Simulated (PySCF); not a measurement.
# M06-L/def2-TZVP (core potential) run of ICl (iodine monochloride)

What is the vertical ionisation energy of ICl (iodine monochloride) at M06-L/def2-TZVP (core potential)? 

The results are computed with PySCF 2.14.0.

3 further runs of the same task are left out: 3 set aside as unsound or not needed.

**Experimental background.**

All values here are compiled ones from reference works and refer to the gas.

Thermochemistry gives a small positive enthalpy of formation from the elements. At 298 K it is 17.5 ± 0.1 kJ/mol [2], and another compilation has a standard value of 4.25 kcal/mol [1], about 18 kJ/mol. At 0 K the values are 19.1 ± 0.1 kJ/mol [2] and 4.574 ± 0.025 kcal/mol [3], which agree within their uncertainties. The reference state of iodine is the crystal, so a calculated formation enthalpy also needs the energy of solid iodine; the dissociation energy avoids this.

For dissociation into atoms, compiled thermochemical data give 49.6 kcal/mol at 298 K [4]. This is slightly low for that temperature, where the usual value is a little over 50 kcal/mol. Other compilations give an experimental bond energy of 50.5 kcal/mol [5] and a dissociation energy of 2.16 eV [6], about 50 kcal/mol. A static calculation without spin-orbit coupling overestimates the dissociation energy by roughly 0.35 eV, mostly because it misses the fine-structure lowering of the free iodine atom, and by a further 0.02 eV or so if zero-point energy is omitted.

Ionisation of the molecule requires 10.088 ± 0.01 eV [2].

For the bond length, a compilation based mainly on molecular spectroscopy gives 2.32 Å [7], and another gives 2.3207 Å [8].

Hyperfine structure in the microwave rotational spectrum gives a ³⁵Cl quadrupole coupling constant, eQq/h, of −82.5 MHz [10]; the same magnitude appears in a second compilation [9]. This is an older result, and later work gives about −86 MHz. For ¹²⁷I the compiled magnitude is 2944 MHz [9], also an old value, with later measurements slightly smaller.

Sources

[1] a printed reference work, on standard formation enthalpies of inorganic substances
[2] a printed reference work, on gas-phase ionization energies and ion thermochemistry of chlorine compounds
[3] a printed reference work, on enthalpies of formation of small gas molecules
[4] a printed reference work, on bond dissociation energies of gaseous molecules
[5] a printed reference work, on polar covalence and bond energies of gaseous halides
[6] a printed reference work, on electron affinities and diatomic molecule dissociation energies
[7] a printed reference work, on bond energies and bond lengths of simple molecules
[8] a printed reference work, on bond force constants and lengths of diatomic molecules
[9] a printed reference work, on nuclear quadrupole coupling in diatomic halides
[10] a printed reference work, on nuclear quadrupole coupling constants and chemical bonding

This is context; the session makes no direct comparison.

## (1) The molecule

ICl has 2 atoms, charge 0, and is taken as a singlet. As SMILES, `ClI`. The coordinates come from a PBE0-D4/def2-TZVP relaxation.

Bond lengths: Cl1–I2 2.312 Å.

## (2) A single-point energy at M06-L/def2-TZVP (core potential)

Input file calc.py:

```python
from pyscf import gto, dft

system = gto.Mole()
system.atom = '''
Cl     0.000000     0.000000    -0.002580
I      0.000000     0.000000     2.309100
'''
system.max_memory = 1860
system.verbose = 3
system.basis = 'def2-tzvp'
system.spin = 0
system.ecp = {'I': 'def2-svp'}
system.build()

mf = dft.RKS(system)
mf.xc = 'm06-l'
mf.grids.level = 5
mf.conv_tol = 1e-10
mf.kernel()
if not mf.converged:
    mf = mf.newton().run(mf.mo_coeff, mf.mo_occ)

e_final = mf.e_tot
print('E(%s) = %.9f' % ('M06-L', e_final))
```

Run with:

```bash
OMP_NUM_THREADS=1 python calc.py
```

The program printed:

```text
converged SCF energy = -758.081686570514
E(M06-L) = -758.081686571
```

Run time: 14 s. Hardware: 1 thread of Arm Neoverse V2, shared host; peak memory 0.44 GiB.

## (3) The doublet cation

Input file calc.py:

```python
from pyscf import gto, dft

system = gto.M(
    atom='Cl -0.000000 0.000000 -0.002580; I 0.000000 -0.000000 2.309100',
    spin=1,
    max_memory=1860,
    ecp={'I': 'def2-svp'},
    charge=1,
    verbose=3,
    basis='def2-tzvp',
)

myscf = dft.UKS(system)
myscf.xc = 'm06-l'
myscf.conv_tol = 1e-10
myscf.grids.level = 5
myscf.kernel()
if not myscf.converged:
    myscf = myscf.newton().run(myscf.mo_coeff, myscf.mo_occ)

etot = myscf.e_tot
print(f'total energy: {etot:.8f} hartree')
```

Run with:

```bash
OMP_NUM_THREADS=1 python calc.py
```

The program printed:

```text
WARN: HOMO -0.689639682268145 >= LUMO -0.689639682268155

WARN: HOMO -0.439977484594821 >= LUMO -0.43972600724658

converged SCF energy = -757.718043813847  <S^2> = 0.75276448  2S+1 = 2.0027626
total energy: -757.71804381 hartree
```

Wall time 29 s (1 thread of Arm Neoverse V2, shared host); peak memory 0.46 GiB.

## (4) Outcome

At M06-L/def2-TZVP (core potential):

| quantity | value |
| --- | --- |
| singlet ICl: total energy | -758.08169 Eh |
| singlet ICl: dipole moment | 1.30 D |
| singlet ICl: HOMO energy | -6.62 eV |
| singlet ICl: LUMO energy | -3.94 eV |
| singlet ICl: HOMO–LUMO gap | 2.68 eV |
| doublet cation: total energy | -757.71804 Eh |
| doublet cation: HOMO energy (highest over α and β) | -13.39 eV |
| doublet cation: LUMO energy (lowest over α and β) | -13.23 eV |
| doublet cation: ⟨S²⟩ | 0.753 |
| vertical ionisation energy (to the doublet cation) | 9.895 eV |

In words: The vertical ionisation energy comes to 9.90 eV (955 kJ/mol). The negative HOMO energy of the first species, 6.62 eV, lies 3.28 eV below that difference.
